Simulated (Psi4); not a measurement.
# InCl (SMILES [Cl][In]) at MP2/def2-TZVP (density fitting, core potential, density fitting for correlation, sweep point 3)

Aim: the vertical ionisation energy of InCl at MP2/def2-TZVP (density fitting, core potential, density fitting for correlation, sweep point 3), from 2 runs. The job is set up through a Python script.

The calculation is run with Psi4 1.11.

**Experimental background.**

These values, all taken from reference works, describe free InCl in the gas phase, not solid indium(I) chloride. In the ¹Σ ground state the bond length is 2.4012 Å [4]. Microwave spectroscopy gives Bₑ = 0.1090580 cm⁻¹ for ¹¹⁵In³⁵Cl in the X ¹Σ⁺ state [3], which corresponds to the same bond length. The harmonic wavenumber ωₑ of that state, from electronic band spectra, is 317.4 cm⁻¹ [3], to be compared with a computed harmonic value. In the excited A ³Π₀⁺ state the bond is shorter and stiffer: band spectra give rₑ = 2.333 Å, Bₑ = 0.1155 cm⁻¹ and ωₑ = 340.3 cm⁻¹ [3].

The dissociation energy D₀ of ¹¹⁵In³⁵Cl is given as 428 kJ/mol [1] and, from thermochemical data with spectroscopic evidence, as 4.44 eV [3], which is the same energy in other units. Another compilation gives 435 kJ/mol for the bond strength [2]. The difference of 7 kJ/mol is smaller than the effect of spin-orbit coupling, which lowers the separated atoms, chiefly indium, more than the molecule. A calculation that omits it overestimates the dissociation energy by roughly 20 kJ/mol (0.2 eV), before any other error.

The first ionisation energy is listed as 9.51 eV, a value that its source marks as less certain [6], while photoelectron spectroscopy gives a vertical value of 9.75 eV [3]. The latter is the one to set beside an energy difference computed at the geometry of the neutral molecule. In the ultraviolet, molecular absorption spectrometry uses a wavelength of 267.2 nm [5].

Microwave spectroscopy gives nuclear quadrupole coupling constants e²Qq of −657 MHz at indium and −13.7 MHz at chlorine [7]. A second compilation lists 657.48 MHz for ¹¹⁵In [8], which matches the microwave result in magnitude but not in sign, and is best read as a magnitude. The chlorine coupling is far weaker than in a free chlorine atom, as expected for a strongly ionic bond.

Sources

[1] a printed reference work, on Group 13 diatomic hydrides and halides
[2] a printed reference work, on melting points, boiling points and bond dissociation energies
[3] a printed reference work, on spectroscopic constants of diatomic indium halides
[4] a printed reference work, on bond properties of heteronuclear diatomic molecules
[5] a printed reference work, on molecular absorption spectrometry of diatomic metal halides
[6] a printed reference work, on gas-phase ionization energies and ion thermochemistry of chlorine compounds
[7] a printed reference work, on nuclear quadrupole coupling in group III compounds
[8] a printed reference work, on nuclear quadrupole resonance data for metal compounds

This is context; the session makes no direct comparison.

## (1) The system as given

The species is InCl (2 atoms), meant as a singlet with charge 0. SMILES: `[Cl][In]`. Geometry: a GFN2-xTB relaxation, a rough one for these elements and not checked as a minimum.

Bond lengths: Cl1–In2 2.386 Å.

## (2) A single-point energy at MP2/def2-TZVP (density fitting, core potential, density fitting for correlation, sweep point 3)

clin.py reads:

```python
import psi4

psi4.set_memory(1600000000)
psi4.set_num_threads(1)
psi4.core.set_output_file('output.dat', False)

molecule = psi4.geometry("""
0 1
Cl     0.000000     0.000000     0.000000
In     0.000000     0.000000     2.385660
units angstrom
symmetry c1
""")

psi4.set_options({
    'basis': 'def2-TZVP',
    'puream': True,
    'scf_type': 'df',
    'num_frozen_docc': 9,
})

e_tot, wfn = psi4.energy('mp2', return_wfn=True)
print('E =', round(e_tot, 9))
```

Launch:

```
python clin.py
```

output.dat, shortened:

```text
[...]
    !!!  WARNING: ECP capability is in beta. Please check occupations closely.  !!!
[...]
  Running in c1 symmetry.
[...]
  Nuclear repulsion =   79.188259940305812
[...]
  Multiplicity = 1
[...]
  Nalpha       = 19
  Nbeta        = 19
[...]
    Number of basis functions: 87
[...]
   @DF-RHF iter   1:  -648.74252369091766   -1.19000e+00   4.73305e-03 ADIIS/DIIS
[...]
   @DF-RHF iter  11:  -648.81145171442677   -6.02540e-12   5.94221e-09 DIIS
[...]
    Orbital Energies [Eh]
    ---------------------
    Doubly Occupied:
       1A   -104.777821     2A    -10.506829     3A     -7.973166
       4A     -7.972577     5A     -7.972577     6A     -5.395577
       7A     -3.650793     8A     -3.650793     9A     -3.644998
      10A     -1.064121    11A     -1.037430    12A     -1.037430
      13A     -1.031575    14A     -1.031575    15A     -0.996505
      16A     -0.505659    17A     -0.426561    18A     -0.426561
      19A     -0.336464
[...]
  @DF-RHF Final Energy:  -648.81145171442677
   => Energetics <=
    Nuclear Repulsion Energy =             79.1882599403058123
    One-Electron Energy =               -1129.1214026638979249
    Two-Electron Energy =                 401.1216910091652608
    Total Energy =                       -648.8114517144267666
[...]
 Multipole Moments:
 ------------------------------------------------------------------------------------
     Multipole            Electronic (a.u.)      Nuclear  (a.u.)        Total (a.u.)
 ------------------------------------------------------------------------------------
 L = 1.  Multiply by 2.5417464519 to convert [e a0] to [Debye]
 Dipole X            :         -0.0000000            0.0000000           -0.0000000
 Dipole Y            :         -0.0000000            0.0000000           -0.0000000
 Dipole Z            :         37.9614129          -36.6687104            1.2927025
 Magnitude           :                                                    1.2927025
[...]
```

On the terminal:

```text
E = -649.262354871
```

Wall time 2.8 s (1 thread of Intel Xeon Platinum 8259CL at 2.50GHz (Skylake/Cascade Lake), shared host); peak memory 0.22 GiB.

## (3) The doublet cation

clin.py reads:

```python
import psi4

psi4.set_memory(1600000000)
psi4.set_num_threads(1)
psi4.core.set_output_file('run.log', False)

geom = psi4.geometry("""
1 2
Cl     0.000000     0.000000     0.000000
In     0.000000     0.000000     2.385660
symmetry c1
""")

psi4.set_options({
    'basis': 'def2-TZVP',
    'reference': 'uhf',
    'puream': True,
    'scf_type': 'df',
    'num_frozen_docc': 9,
    'maxiter': 150,
})

e_tot, wfn = psi4.energy('mp2', return_wfn=True)
print(f'total energy {e_tot:.8f} hartree = {e_tot * 27.211386:.5f} eV')
for k, v in sorted(psi4.core.scalar_variables().items()):
    print(f'{k:45s} {v:18.10f}')
```

Launch:

```
python clin.py
```

run.log, shortened:

```text
[...]
    !!!  WARNING: ECP capability is in beta. Please check occupations closely.  !!!
[...]
  Running in c1 symmetry.
[...]
  Nuclear repulsion =   79.188259940305812
[...]
  Multiplicity = 2
[...]
  Nalpha       = 19
  Nbeta        = 18
[...]
    Number of basis functions: 87
[...]
   @DF-UHF iter   1:  -648.43073111454328   -8.78206e-01   3.98623e-03 ADIIS/DIIS
[...]
   @DF-UHF iter  14:  -648.49978046739761   -6.25278e-12   7.49957e-09 DIIS
[...]
   @S^2 Observed:                7.895207890E-01
[...]
    Orbital Energies [Eh]
    ---------------------
    Alpha Occupied:
       1A   -105.043204     2A    -10.768675     3A     -8.244065
       4A     -8.232365     5A     -8.232365     6A     -5.682962
       7A     -3.937484     8A     -3.937484     9A     -3.932614
      10A     -1.342275    11A     -1.323540    12A     -1.323540
      13A     -1.318600    14A     -1.318600    15A     -1.267131
      16A     -0.771718    17A     -0.664730    18A     -0.664730
      19A     -0.628140
    Alpha Virtual:
      20A     -0.196781    21A     -0.196781    22A     -0.117226
      23A     -0.025452    24A     -0.025452    25A     -0.009404
[...]
  @DF-UHF Final Energy:  -648.49978046739761
   => Energetics <=
    Nuclear Repulsion Energy =             79.1882599403058123
    One-Electron Energy =               -1118.9665583907722066
    Two-Electron Energy =                 391.2785179830686957
    Total Energy =                       -648.4997804673976134
  UHF NO Occupations:
  HONO-2 :   17  A 1.9992157
  HONO-1 :   18  A 1.9816566
[...]
 Multipole Moments:
 ------------------------------------------------------------------------------------
     Multipole            Electronic (a.u.)      Nuclear  (a.u.)        Total (a.u.)
 ------------------------------------------------------------------------------------
 L = 1.  Multiply by 2.5417464519 to convert [e a0] to [Debye]
 Dipole X            :          0.0000000            0.0000000            0.0000000
 Dipole Y            :          0.0000000            0.0000000            0.0000000
 Dipole Z            :         38.1746893          -36.6687104            1.5059789
 Magnitude           :                                                    1.5059789
[...]
```

The script printed:

```text
total energy -648.91006877 hartree = -17657.74236 eV
CURRENT CORRELATION ENERGY                         -0.4102882994
CURRENT ENERGY                                   -648.9100687668
CURRENT REFERENCE ENERGY                         -648.4997804674
CUSTOM SCS-MP2 CORRELATION ENERGY                  -0.3801954985
CUSTOM SCS-MP2 TOTAL ENERGY                      -648.8799759659
DD SOLVATION ENERGY                                 0.0000000000
HF KINETIC ENERGY                                 532.8459724843
HF POTENTIAL ENERGY                             -1181.3457529517
HF TOTAL ENERGY                                  -648.4997804674
HF VIRIAL RATIO                                     2.2170492299
MP2 CORRELATION ENERGY                             -0.4102882994
MP2 DOUBLES ENERGY                                 -0.4102882994
MP2 OPPOSITE-SPIN CORRELATION ENERGY               -0.2808839215
MP2 SAME-SPIN CORRELATION ENERGY                   -0.1294043779
MP2 SINGLES ENERGY                                 -0.0000000000
MP2 TOTAL ENERGY                                 -648.9100687668
NUCLEAR REPULSION ENERGY                           79.1882599403
ONE-ELECTRON ENERGY                             -1118.9665583908
PCM POLARIZATION ENERGY                             0.0000000000
PE ENERGY                                           0.0000000000
SCF ITERATION ENERGY                             -648.4997804674
SCF ITERATIONS                                     14.0000000000
SCF TOTAL ENERGY                                 -648.4997804674
SCS-MP2 CORRELATION ENERGY                         -0.3801954985
SCS-MP2 TOTAL ENERGY                             -648.8799759659
TWO-ELECTRON ENERGY                               391.2785179831
```

Run time: 2.9 s. Hardware: 1 thread of Intel Xeon Platinum 8259CL at 2.50GHz (Skylake/Cascade Lake), shared host; peak memory 0.22 GiB.

## (4) What came out

Level: MP2/def2-TZVP (density fitting, core potential, density fitting for correlation, sweep point 3), 9 core orbitals frozen.

| quantity | value |
| --- | --- |
| singlet InCl: total energy | -649.26235 Eh |
| singlet InCl: HOMO energy (Hartree–Fock orbitals) | -9.16 eV |
| singlet InCl: LUMO energy (Hartree–Fock orbitals) | 0.47 eV |
| singlet InCl: HOMO–LUMO gap (Hartree–Fock orbitals) | 9.62 eV |
| singlet InCl: correlation energy (9 core orbitals frozen) | -450.9 mEh |
| doublet cation: total energy | -648.91007 Eh |
| doublet cation: HOMO energy (Hartree–Fock orbitals) (highest over α and β) | -17.09 eV |
| doublet cation: LUMO energy (Hartree–Fock orbitals) (lowest over α and β) | -7.82 eV |
| doublet cation: correlation energy (9 core orbitals frozen) | -410.3 mEh |
| doublet cation: ⟨S²⟩ of the reference determinant | 0.790 |
| vertical ionisation energy (to the doublet cation) | 9.586 eV |

In words: The vertical ionisation energy comes to 9.59 eV (221 kcal/mol).
